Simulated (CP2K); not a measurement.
# Cl2 (chlorine) at revPBE-D3(BJ)/TZV2P-MOLOPT-PBE-GTH (core potential)

What is the energy change on altering one bond length of Cl2 (chlorine) at revPBE-D3(BJ)/TZV2P-MOLOPT-PBE-GTH (core potential)? 

The results are computed with CP2K 2026.2.

**What is known from experiment.**

Molecular chlorine, $\mathrm{Cl_2}$: measured properties

Chlorine is a diatomic gas under ordinary conditions. The values below are compiled ones from reference works and describe the gaseous molecule.

Spectroscopy gives an equilibrium bond length of $0.1989\ \mathrm{nm}$ [7]. Another compilation has $1.99\ \text{Å}$ [2], and an old value from band spectra is $1.98\ \text{Å}$ [8]. The harmonic constant of the stretching vibration is listed as $559.7\ \mathrm{cm^{-1}}$ [2]. An older spectroscopic value of $564.9\ \mathrm{cm^{-1}}$ [7] is doubtful, since it lies above the usual harmonic constant of about $560\ \mathrm{cm^{-1}}$, and the observed fundamental is lower still.

The spectroscopic dissociation energy $D_0$ is $2.481\ \mathrm{eV}$ [7]. The bond dissociation energy at $298\ \mathrm{K}$, from thermochemical data, is $58.2\ \mathrm{kcal/mol}$ [5], or about $2.5\ \mathrm{eV}$; the same figure is also tabulated simply as the bond energy [6]. The value at $298\ \mathrm{K}$ is expected to exceed $D_0$ by about $0.04\ \mathrm{eV}$, because it includes the thermal enthalpy of the atoms and the molecule. A static calculation without spin-orbit coupling should give a well deeper than $D_0$ by roughly $0.1\ \mathrm{eV}$, about one third of it from zero-point energy and the rest from the spin-orbit lowering of the two free atoms.

The first ionization energy is given as $11.48 \pm 0.01\ \mathrm{eV}$ [1] and as $11.50\ \mathrm{eV}$ [2]. For the electron affinity there are two older values, $2.44\ \mathrm{eV}$ [13] and $2.5\ \mathrm{eV}$ [12]. Both are close to the accepted adiabatic affinity of about $2.4\ \mathrm{eV}$; the vertical affinity is much smaller, as the bond lengthens considerably in the anion.

The mean polarizability volume is $4.50\ \text{Å}^3$ from molar refraction [11]. Other compiled values are $4.6 \times 10^{-30}\ \mathrm{m^3}$ [10] and an older $46.1 \times 10^{-25}\ \mathrm{cm^3}$ [9], which agree with each other at about $4.6\ \text{Å}^3$.

The molar heat capacity of the gas at constant pressure is $34.13\ \mathrm{J\,K^{-1}\,mol^{-1}}$ at $288.15\ \mathrm{K}$ and $1\ \mathrm{atm}$ [4]. At constant volume it is $6.01\ \mathrm{cal\,K^{-1}\,mol^{-1}}$ at room temperature [3], slightly below the usual value of roughly $6.1$ in the same unit.

Sources

[1] a printed reference work, on ionization potentials of molecular species
[2] a printed reference work, on atomic polarizabilities and spectroscopic constants of diatomic molecules
[3] a printed reference work, on kinetic theory and specific heats of gases
[4] a printed reference work, on heat capacities of gases and energy equipartition
[5] a printed reference work, on bond dissociation energies of gaseous molecules
[6] a printed reference work, on lone pairs, electronegativity and diatomic bond energies
[7] a printed reference work, on molecular spectroscopy data for small molecules
[8] a printed reference work, on interatomic potentials and constants of diatomic molecules
[9] a printed reference work, on high-pressure gas chromatography with supercritical mobile phases
[10] a printed reference work, on induced dipole interactions and molecular polarizabilities
[11] a printed reference work, on dipole moments and polarizabilities of small molecules
[12] a printed reference work, on ionization and excitation processes in gas plasmas
[13] a printed reference work, on molecular dipole moments, polarizabilities and electron affinities

The runs below aren't set against these values.

### Step 1. Starting point

Cl2 has 2 atoms, charge 0, and is taken as a singlet. SMILES: `ClCl`. Geometry: relaxed at PBE0-D4/def2-TZVP.

Bond lengths: Cl1–Cl2 1.982 Å.

### Step 2. The energy at revPBE-D3(BJ)/TZV2P-MOLOPT-PBE-GTH (core potential)

Contents of job.inp:

```
&GLOBAL
    PROJECT job
    RUN_TYPE ENERGY
    PRINT_LEVEL MEDIUM
&END GLOBAL

&FORCE_EVAL
    METHOD QUICKSTEP
    &DFT
        BASIS_SET_FILE_NAME BASIS_MOLOPT_UZH
        POTENTIAL_FILE_NAME POTENTIAL_UZH
        &QS
            METHOD GPW
            EPS_DEFAULT 1.0E-10
        &END QS
        &MGRID
            CUTOFF 400
            REL_CUTOFF 50
            NGRIDS 4
        &END MGRID
        &POISSON
            PERIODIC NONE
            POISSON_SOLVER WAVELET
        &END POISSON
        &SCF
            SCF_GUESS ATOMIC
            EPS_SCF 1.0E-06
            MAX_SCF 150
            ADDED_MOS 10
            &DIAGONALIZATION
                ALGORITHM STANDARD
            &END DIAGONALIZATION
            &MIXING
                METHOD BROYDEN_MIXING
                ALPHA 0.3
                NBUFFER 8
            &END MIXING
        &END SCF
        &XC
            &XC_FUNCTIONAL
                &PBE
                    PARAMETRIZATION REVPBE
                &END PBE
            &END XC_FUNCTIONAL
            &VDW_POTENTIAL
                POTENTIAL_TYPE PAIR_POTENTIAL
                &PAIR_POTENTIAL
                    TYPE DFTD3(BJ)
                    PARAMETER_FILE_NAME dftd3.dat
                    REFERENCE_FUNCTIONAL revPBE
                    R_CUTOFF 15
                &END PAIR_POTENTIAL
            &END VDW_POTENTIAL
        &END XC
        &PRINT
            &MOMENTS
                PERIODIC F
                REFERENCE COM
                MAX_MOMENT 1
            &END MOMENTS
            &MO ON
                ENERGIES T
                OCCUPATION_NUMBERS T
                NDIGITS 6
                &EACH
                    QS_SCF 0
                &END EACH
                ADD_LAST NUMERIC
            &END MO
            &HIRSHFELD OFF
            &END HIRSHFELD
        &END PRINT
    &END DFT
    &SUBSYS
        &CELL
            ABC 11.7 11.7 11.7
            PERIODIC NONE
        &END CELL
        &COORD
            Cl     0.845690    -0.281600     0.433600
            Cl    -0.845690     0.281600    -0.433600
        &END COORD
        &TOPOLOGY
            &CENTER_COORDINATES
            &END CENTER_COORDINATES
        &END TOPOLOGY
        &KIND Cl
            BASIS_SET TZV2P-MOLOPT-PBE-GTH-q7
            POTENTIAL GTH-PBE-q7
        &END KIND
    &END SUBSYS
&END FORCE_EVAL
```

Run with:

```bash
OMP_NUM_THREADS=1 cp2k.psmp job.inp > job.out
```

The program printed, cut to the lines that bear on the results:

```text
CP2K| version string:                                       CP2K version 2026.2
[...]
 GLOBAL| Method name                                                        CP2K
[...]
 GLOBAL| Run type                                                         ENERGY
[...]
 DFT| Spin restricted Kohn-Sham (RKS) calculation                            RKS
 DFT| Multiplicity                                                             1
[...]
 DFT| Charge                                                                   0
[...]
 FUNCTIONAL| PBE:
[...]
 QS| Method:                                                                 GPW
[...]
 QS| Density cutoff [a.u.]:                                                200.0
[...]
 QS| Relative density cutoff [a.u.]:                                        25.0
[...]
                             - Atoms:                                          2
[...]
                             - Spherical basis functions:                     58
[...]
 Number of electrons:                                                         14
[...]
     1 NoMix/Diag. 0.30E+00    2.6     0.70840329       -30.0507611822 -3.01E+01
[...]
    15 Broy./Diag. 0.30E+00    2.6     0.00000061       -29.9697295931  7.28E-06
  *** SCF run converged in    15 steps ***
[...]
  Overlap energy of the core charge distribution:               0.00000000138196
  Self energy of the core charge distribution:                -67.40335283752515
  Core Hamiltonian energy:                                     15.43101280364178
  Hartree energy:                                              27.82699926452892
  Exchange-correlation energy:                                 -5.82181491966810
  Dispersion energy:                                           -0.00257390546944
  Total energy:                                               -29.96972959311003
[...]
                     Mulliken Population Analysis
 #  Atom  Element  Kind  Atomic population                           Net charge
       1     Cl       1          7.000000                              0.000000
       2     Cl       1          7.000000                             -0.000000
 # Total charge                             14.000000                 -0.000000
[...]
  Dipole moment [Debye]
    X=  0.1926623E-06 Y= -0.1591490E-06 Z=  0.7867348E-07  Total=      0.0000003
 ENERGY| Total FORCE_EVAL ( QS ) energy [hartree]            -29.969729593110035
[...]
```

It took 41 s on 1 thread of Arm Neoverse V2, shared host; peak memory 2 GiB.

### Step 3. The distorted shape, same level

Contents of job.inp:

```
&FORCE_EVAL
  METHOD QUICKSTEP
  &DFT
    BASIS_SET_FILE_NAME BASIS_MOLOPT_UZH
    POTENTIAL_FILE_NAME POTENTIAL_UZH
    CHARGE 0
    MULTIPLICITY 1
    &QS
      METHOD GPW
      EPS_DEFAULT 1.0E-10
    &END
    # plane-wave cutoff in Ry
    &MGRID
      CUTOFF 400
      REL_CUTOFF 50
      NGRIDS 4
    &END
    # isolated system
    &POISSON
      PERIODIC NONE
      POISSON_SOLVER WAVELET
    &END
    # self-consistent field
    &SCF
      SCF_GUESS ATOMIC
      EPS_SCF 1.0E-06
      MAX_SCF 100
      ADDED_MOS 5
      &DIAGONALIZATION
        ALGORITHM STANDARD
      &END
      &MIXING
        METHOD DIRECT_P_MIXING
        ALPHA 0.4
      &END
    &END
    # functional
    &XC
      &XC_FUNCTIONAL
        &PBE
          PARAMETRIZATION REVPBE
        &END
      &END
      &VDW_POTENTIAL
        POTENTIAL_TYPE PAIR_POTENTIAL
        &PAIR_POTENTIAL
          TYPE DFTD3(BJ)
          PARAMETER_FILE_NAME dftd3.dat
          REFERENCE_FUNCTIONAL revPBE
          R_CUTOFF 15
        &END
      &END
    &END
    &PRINT
      &MOMENTS
        PERIODIC F
        REFERENCE COM
        MAX_MOMENT 1
      &END
      &MO ON
        ENERGIES T
        OCCUPATION_NUMBERS T
        NDIGITS 6
        &EACH
          QS_SCF 0
        &END
        ADD_LAST NUMERIC
      &END
      &HIRSHFELD OFF
      &END
    &END
  &END
  # structure
  &SUBSYS
    &CELL
      ABC [angstrom] 11.9 11.9 11.9
      PERIODIC NONE
    &END
    &COORD
      Cl     6.922550     5.626158     6.448644
      Cl     4.977450     6.273842     5.451356
    &END
    &KIND Cl
      BASIS_SET TZV2P-MOLOPT-PBE-GTH-q7
      POTENTIAL GTH-PBE-q7
    &END
  &END
&END

&GLOBAL
  PROJECT job
  RUN_TYPE ENERGY
  PRINT_LEVEL MEDIUM
&END
```

Run with:

```bash
OMP_NUM_THREADS=1 cp2k.psmp job.inp > job.out
```

The program printed, cut to the lines that bear on the results:

```text
CP2K| version string:                                       CP2K version 2026.2
[...]
 GLOBAL| Method name                                                        CP2K
[...]
 GLOBAL| Run type                                                         ENERGY
[...]
 DFT| Spin restricted Kohn-Sham (RKS) calculation                            RKS
 DFT| Multiplicity                                                             1
[...]
 DFT| Charge                                                                   0
[...]
 FUNCTIONAL| PBE:
[...]
 QS| Method:                                                                 GPW
[...]
 QS| Density cutoff [a.u.]:                                                200.0
[...]
 QS| Relative density cutoff [a.u.]:                                        25.0
[...]
                             - Atoms:                                          2
[...]
                             - Spherical basis functions:                     58
[...]
 Number of electrons:                                                         14
[...]
     1 P_Mix/Diag. 0.40E+00    2.7     0.69716714       -29.9438897860 -2.99E+01
[...]
    10 DIIS/Diag.  0.16E-05    2.4     0.00000070       -29.9526917793 -1.17E-10
  *** SCF run converged in    10 steps ***
[...]
  Overlap energy of the core charge distribution:               0.00000000000126
  Self energy of the core charge distribution:                -67.40335283752515
  Core Hamiltonian energy:                                     15.22785661673492
  Hartree energy:                                              27.96869541464064
  Exchange-correlation energy:                                 -5.74336994644700
  Dispersion energy:                                           -0.00252102667740
  Total energy:                                               -29.95269177927272
[...]
                     Mulliken Population Analysis
 #  Atom  Element  Kind  Atomic population                           Net charge
       1     Cl       1          7.000000                              0.000000
       2     Cl       1          7.000000                             -0.000000
 # Total charge                             14.000000                  0.000000
[...]
  Dipole moment [Debye]
    X=  0.8589216E-08 Y= -0.2867704E-08 Z=  0.4417194E-08  Total=      0.0000000
 ENERGY| Total FORCE_EVAL ( QS ) energy [hartree]            -29.952691779272715
[...]
```

Wall time 26 s (1 thread of Arm Neoverse V2, shared host); peak memory 1.1 GiB.

### Step 4. What came out

Level: revPBE-D3(BJ)/TZV2P-MOLOPT-PBE-GTH (core potential).

| quantity | value |
| --- | --- |
| first shape: total energy | -29.96973 Eh |
| first shape: dipole moment | 0.00 D |
| first shape: HOMO energy | -7.19 eV |
| first shape: LUMO energy | -4.08 eV |
| first shape: HOMO–LUMO gap | 3.10 eV |
| first shape: dispersion energy | -6.76 kJ/mol |
| distorted shape: total energy | -29.95269 Eh |
| distorted shape: dipole moment | 0.00 D |
| distorted shape: HOMO energy | -7.72 eV |
| distorted shape: LUMO energy | -6.11 eV |
| distorted shape: HOMO–LUMO gap | 1.61 eV |
| distorted shape: dispersion energy | -6.62 kJ/mol |
| energy change with the Cl1–Cl2 bond stretched from 1.982 to 2.280 Å | 0.464 eV |

In words: With the Cl1–Cl2 bond stretched from 1.982 to 2.280 Å the energy rises by 0.46 eV (44.7 kJ/mol). The first shape isn't relaxed at this level, so the change isn't measured from a minimum.
